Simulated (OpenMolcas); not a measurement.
# GeH3Cl (chlorogermane) at 6 levels

We compute a comparison of 6 runs (HF/STO-3G, HF/def2-TZVP, B3LYP/6-31G*, TPSS/def2-TZVP, r2SCAN/def2-TZVP, MP2/def2-TZVP) of GeH3Cl (chlorogermane). 

Program for the calculation: OpenMolcas 26.06.

1 further run of the same task is left out (set aside as unsound or not needed).

**Experimental background.**

The values here refer to the free GeH₃Cl molecule, a symmetric top of C₃ᵥ symmetry, and all are compiled values from reference works. The Ge–Cl bond length is 2.150 Å, from infrared and microwave spectroscopy of the gas [3]. The total electric dipole moment in the gas phase is 2.13 ± 0.02 D [2].

Vibrational spectroscopy of the gas gives all six fundamentals, three of species a₁ and three doubly degenerate ones of species e. The Ge–H stretches lie at 2121 cm⁻¹ (ν₁, a₁) and 2129.1 cm⁻¹ (ν₄, e) [1]. The GeH₃ deformations follow at 848 cm⁻¹ (ν₂, a₁) and 874.7 cm⁻¹ (ν₅, e), and the GeH₃ rock at 603.9 cm⁻¹ (ν₆, e) [1]. The lowest fundamental, mainly the Ge–Cl stretch, is at 423 cm⁻¹ (ν₃, a₁) [1]. The two Ge–H stretches are thus only about 8 cm⁻¹ apart, with the degenerate one higher, while the two deformations differ by about 27 cm⁻¹ in the same order.

These are observed fundamentals, and anharmonicity places the two Ge–H stretches some tens of cm⁻¹ below the corresponding harmonic frequencies, with much smaller effects expected for the Ge–Cl stretch. The compiled values suit a general check of a calculation better than a fine test.

Sources

[1] a printed reference work, on vibrational frequencies of small polyatomic molecules
[2] a printed reference work, on gas-phase electric dipole moments of inorganic molecules
[3] a printed reference work, on gas-phase molecular structures, bond lengths and angles

The runs below aren't set against these values.

**1. Starting point**

The species is GeH3Cl (5 atoms), meant as a singlet with charge 0. SMILES: `[Cl][GeH3]`. The coordinates come from a PBE0-D4/def2-TZVP relaxation.

Bond lengths: Cl1–Ge2 2.155 Å, Ge2–H3 1.532 Å, Ge2–H4 1.532 Å, Ge2–H5 1.532 Å. Angles: Cl1–Ge2–H3 107.1°, Cl1–Ge2–H4 107.1°, Cl1–Ge2–H5 107.1°, H3–Ge2–H4 111.7°, H3–Ge2–H5 111.7°, H4–Ge2–H5 111.7°.

**2. Energy and forces at HF/STO-3G (run 1)**

Input file test.input:

```
* ClGeH3 Hartree-Fock
>>> EXPORT MOLCAS_PRINT=2

&GATEWAY
 BasLib=$CurrDir
 Coord
 5
 bohr
 Cl    -3.54474826    -0.04743213     1.21188136
 Ge     0.30575769    -0.02626719    -0.11451740
 H      0.30311207     1.24003828    -2.71761514
 H      1.16974047    -2.78488939    -0.26569549
 H      1.86043537     1.47946658     1.80790098
 Basis=STO-3G
 Group=NoSym

&SEWARD

&SCF
 Thresholds=1e-10 1e-07 1e-07 1e-05
 PrOrbitals=0

&ALASKA
```

The basis set STO-3G is read from a file made from the Basis Set Exchange's data (not shown).

Run with:

```bash
$ export MOLCAS_MEM=1860
$ pymolcas test.input > test.log
```

What it wrote:

```text
--- Start Module: gateway ---
[...]
--- Stop Module: gateway /rc=_RC_ALL_IS_WELL_ ---
[...]
      Basis functions           30
[...]
--- Start Module: scf ---
[...]
       Convergence after   9 Iterations
[...]
::    Total SCF energy                              -2508.1361823815
[...]
      Total spin, S                                     0.0000000000
[...]
      Total electronic charge=   52.000000
      Total            charge=   -0.000000
[...]
      Dipole Moment (debye):
      Origin of the operator (angstrom)=   -0.4634   -0.0173    0.1548
                   X=  2.9072E+00               Y=  1.5940E-02               Z= -1.0017E+00           Total=  3.0749E+00
      Quadrupole Moment (debye*angstrom):
[...]
--- Stop Module: scf /rc=_RC_ALL_IS_WELL_ ---
--- Start Module: alaska ---
[...]
 *              Molecular gradients               *
 **************************************************
  Irreducible representation: a
 ------------------------------------------------------------------------------------------
                              X                       Y                       Z
 ------------------------------------------------------------------------------------------
  CL1              -1.53247089326669E-03   -7.70990732418264E-06    5.31778029433383E-04
  GE2              -2.92048647730780E-02   -1.76240234188496E-04    1.00380582933166E-02
  H3               -1.35827263406552E-04    1.62732364909446E-02   -3.34127367355013E-02
  H4                1.09974278665792E-02   -3.54386160822830E-02   -1.90196529312359E-03
  H5                1.98757350632732E-02    1.93493297328438E-02    2.47448657058769E-02
 ------------------------------------------------------------------------------------------
--- Stop Module: alaska /rc=_RC_ALL_IS_WELL_ ---
[...]
```

It took 1.8 s on 1 thread of Arm Neoverse V2, shared host; peak memory 0.37 GiB.

**3. Energy and forces at HF/def2-TZVP (run 2)**

Input file mol.input:

```
&GATEWAY
 BASLIB = $CurrDir
 COORD
 5
 angstrom
 Cl      -1.875800      -0.025100       0.641300
 Ge       0.161800      -0.013900      -0.060600
 H        0.160400       0.656200      -1.438100
 H        0.619000      -1.473700      -0.140600
 H        0.984500       0.782900       0.956700
 BASIS = def2-TZVP
 GROUP = NoSym

&SEWARD

&SCF
 THRESHOLDS = 1e-10 1e-07 1e-07 1e-05
 PRORBITALS = 0

&ALASKA
```

The basis set def2-TZVP is read from a file made from the Basis Set Exchange's data (not shown).

Run with:

```bash
$ export MOLCAS_MEM=1860
$ pymolcas mol.input > mol.log
```

What it wrote:

```text
--- Start Module: gateway ---
[...]
--- Stop Module: gateway /rc=_RC_ALL_IS_WELL_ ---
[...]
      Basis functions          103
[...]
--- Start Module: scf ---
[...]
       Convergence after  12 Iterations
[...]
::    Total SCF energy                              -2536.6623594234
[...]
      Total spin, S                                     0.0000000000
[...]
      Total electronic charge=   52.000000
      Total            charge=   -0.000000
[...]
      Dipole Moment (debye):
      Origin of the operator (angstrom)=   -0.4634   -0.0173    0.1548
                   X=  2.0341E+00               Y=  1.1083E-02               Z= -7.0095E-01           Total=  2.1516E+00
      Quadrupole Moment (debye*angstrom):
[...]
--- Stop Module: scf /rc=_RC_ALL_IS_WELL_ ---
[...]
--- Start Module: alaska ---
[...]
 *              Molecular gradients               *
 **************************************************
  Irreducible representation: a
 ------------------------------------------------------------------------------------------
                              X                       Y                       Z
 ------------------------------------------------------------------------------------------
  CL1               2.23886607346913E-03    1.29647817780076E-05   -7.67642080457875E-04
  GE2              -2.72552961245864E-03   -3.14845655551843E-05    9.21328389367204E-04
  H3               -2.94680581240769E-04    7.17287633247299E-04   -1.37184987876626E-03
  H4                1.92757210472738E-04   -1.55228736519319E-03    2.05849143792847E-05
  H5                5.88586909689326E-04    8.53519515735535E-04    1.19757865563130E-03
 ------------------------------------------------------------------------------------------
--- Stop Module: alaska /rc=_RC_ALL_IS_WELL_ ---
[...]
```

Run time: 14 s. Hardware: 1 thread of Arm Neoverse V2, shared host; peak memory 0.58 GiB.

Runs 3 to 4 aren't shown in full; the table further down has their settings and results.

**4. Energy and forces at r2SCAN/def2-TZVP (run 5)**

Input file calc.inp:

```
* ClGeH3 Kohn-Sham DFT

&GATEWAY
  BasLib=$CurrDir
  BasisSet
  Cl.def2-TZVP....
  Cl1 -1.875800 -0.025100 0.641300 angstrom
  End of Basis
  BasisSet
  Ge.def2-TZVP....
  Ge2 0.161800 -0.013900 -0.060600 angstrom
  End of Basis
  BasisSet
  H.def2-TZVP....
  H3 0.160400 0.656200 -1.438100 angstrom
  H4 0.619000 -1.473700 -0.140600 angstrom
  H5 0.984500 0.782900 0.956700 angstrom
  End of Basis

&SEWARD
  GridInput
  Grid=UltraFine
  End of Grid

&SCF
  KSDFT=2
  1.0 MGGA_X_R2SCAN
  1.0 MGGA_C_R2SCAN
  Thresholds=1e-10 1e-07 1e-07 1e-05
  PrOrbitals=1 2

&ALASKA
```

The basis set def2-TZVP is read from a file made from the Basis Set Exchange's data (not shown).

Run with:

```bash
$ export MOLCAS_MEM=1860
$ pymolcas calc.inp > calc.log
```

What it wrote:

```text
--- Start Module: gateway ---
[...]
--- Stop Module: gateway /rc=_RC_ALL_IS_WELL_ ---
[...]
      Basis functions          103
[...]
--- Start Module: scf ---
[...]
       Convergence after  14 Iterations
[...]
::    Total KS-DFT energy                           -2539.0078507267
[...]
      Total spin, S                                     0.0000000000
[...]
      Total electronic charge=   52.000000
      Total            charge=   -0.000000
[...]
      Dipole Moment (debye):
      Origin of the operator (angstrom)=   -0.4634   -0.0173    0.1548
                   X=  1.8326E+00               Y=  9.9839E-03               Z= -6.3145E-01           Total=  1.9383E+00
      Quadrupole Moment (debye*angstrom):
[...]
--- Stop Module: scf /rc=_RC_ALL_IS_WELL_ ---
[...]
--- Start Module: alaska ---
[...]
 *              Molecular gradients               *
 **************************************************
  Irreducible representation: a
 ------------------------------------------------------------------------------------------
                              X                       Y                       Z
 ------------------------------------------------------------------------------------------
  CL1               3.43925850295079E-04    2.27781792724868E-06   -1.15214804926822E-04
  GE2              -1.12507161157183E-03   -3.82943360588972E-05    3.57908958891429E-04
  H3               -2.52072764433398E-05    4.53910685820347E-04   -9.03566579436799E-04
  H4                2.78025715225727E-04   -9.56557398951396E-04   -3.53481302866610E-05
  H5                5.28327322473210E-04    5.38663231254954E-04    6.96220555820304E-04
 ------------------------------------------------------------------------------------------
--- Stop Module: alaska /rc=_RC_ALL_IS_WELL_ ---
[...]
```

It took 37 s on 1 thread of Arm Neoverse V2, shared host; peak memory 0.58 GiB.

**5. The energy at MP2/def2-TZVP (run 6)**

Input file job.input:

```
&GATEWAY
  BasLib
  $CurrDir
  BasisSet
  Cl.def2-TZVP....
  Cl1 -1.875800 -0.025100 0.641300 angstrom
  End of Basis
  BasisSet
  Ge.def2-TZVP....
  Ge2 0.161800 -0.013900 -0.060600 angstrom
  End of Basis
  BasisSet
  H.def2-TZVP....
  H3 0.160400 0.656200 -1.438100 angstrom
  H4 0.619000 -1.473700 -0.140600 angstrom
  H5 0.984500 0.782900 0.956700 angstrom
  End of Basis

&SEWARD

&SCF
  Thresholds
  1e-10 1e-07 1e-07 1e-05
  PrOrbitals
  1 2

&MBPT2
  Frozen
  14
```

The basis set def2-TZVP is read from a file made from the Basis Set Exchange's data (not shown).

Run with:

```bash
$ export MOLCAS_MEM=1860
$ pymolcas job.input > job.log
```

What it wrote:

```text
--- Start Module: gateway ---
[...]
--- Stop Module: gateway /rc=_RC_ALL_IS_WELL_ ---
[...]
      Basis functions          103
[...]
--- Start Module: scf ---
[...]
       Convergence after  12 Iterations
[...]
::    Total SCF energy                              -2536.6623594234
[...]
      Total spin, S                                     0.0000000000
[...]
      Total electronic charge=   52.000000
      Total            charge=   -0.000000
[...]
      Dipole Moment (debye):
      Origin of the operator (angstrom)=   -0.4634   -0.0173    0.1548
                   X=  2.0341E+00               Y=  1.1083E-02               Z= -7.0095E-01           Total=  2.1516E+00
      Quadrupole Moment (debye*angstrom):
[...]
--- Stop Module: scf /rc=_RC_ALL_IS_WELL_ ---
[...]
--- Start Module: mbpt2 ---
[...]
WARNING!
Default frozen orbitals as non valence orbitals is overwritten by user input.
Default values:  19
[...]
       Reference weight ( Cref**2 )         =        0.87772
::    Total MBPT2 energy                            -2537.1024558668
[...]
      Total MBPT2 calculations                           0.39      0.43
--- Stop Module: mbpt2 /rc=_RC_ALL_IS_WELL_ ---
[...]
```

It took 9.6 s on 1 thread of Arm Neoverse V2, shared host; peak memory 0.58 GiB.

**6. All runs side by side**

```tsv
run	level	integration grid	task	energy (Eh)	dipole moment (D) of the reference	HOMO energy (eV)	LUMO energy (eV)	wall time
1	HF/STO-3G	–	gradient	-2508.136182	3.07	-9.98	8.64	1.8 s
2	HF/def2-TZVP	–	gradient	-2536.662359	2.15	-12.06	3.08	14 s
3	B3LYP/6-31G* (spherical functions)	UltraFine	gradient	-2538.787333	2.22	-8.37	-0.59	11 s
4	TPSS/def2-TZVP	UltraFine	gradient	-2539.048415	1.88	-7.55	-1.02	37 s
5	r2SCAN/def2-TZVP	UltraFine	gradient	-2539.007851	1.94	-7.75	-0.87	37 s
6	MP2/def2-TZVP	–	energy	-2537.102456	2.15	-12.06	3.08	9.6 s
```

**7. What came out**

| quantity | value |
| --- | --- |
| run 6: total energy | -2537.10246 Eh |
| run 6: dipole moment (mean-field density) | 2.15 D |
| run 6: HOMO energy (Hartree–Fock orbitals) | -12.06 eV |
| run 6: LUMO energy (Hartree–Fock orbitals) | 3.08 eV |
| run 6: HOMO–LUMO gap (Hartree–Fock orbitals) | 15.13 eV |
| run 6: correlation energy (14 core orbitals frozen) | -440.1 mEh |

**Reading.** Over runs 1, 2, 3, 4, 5 the dipole moment (its size) runs from 1.88 D (TPSS/def2-TZVP) to 3.07 D (HF/STO-3G). The two ends differ in method and basis. Over runs 1, 2, 3, 4, 5 the HOMO–LUMO gap runs from 6.53 eV (TPSS/def2-TZVP) to 18.63 eV (HF/STO-3G). Totals of different functionals can't be ranked against each other. In run 1 the basis is minimal, so the values are rough. All runs together took 1.8 min, the longest 37 s.
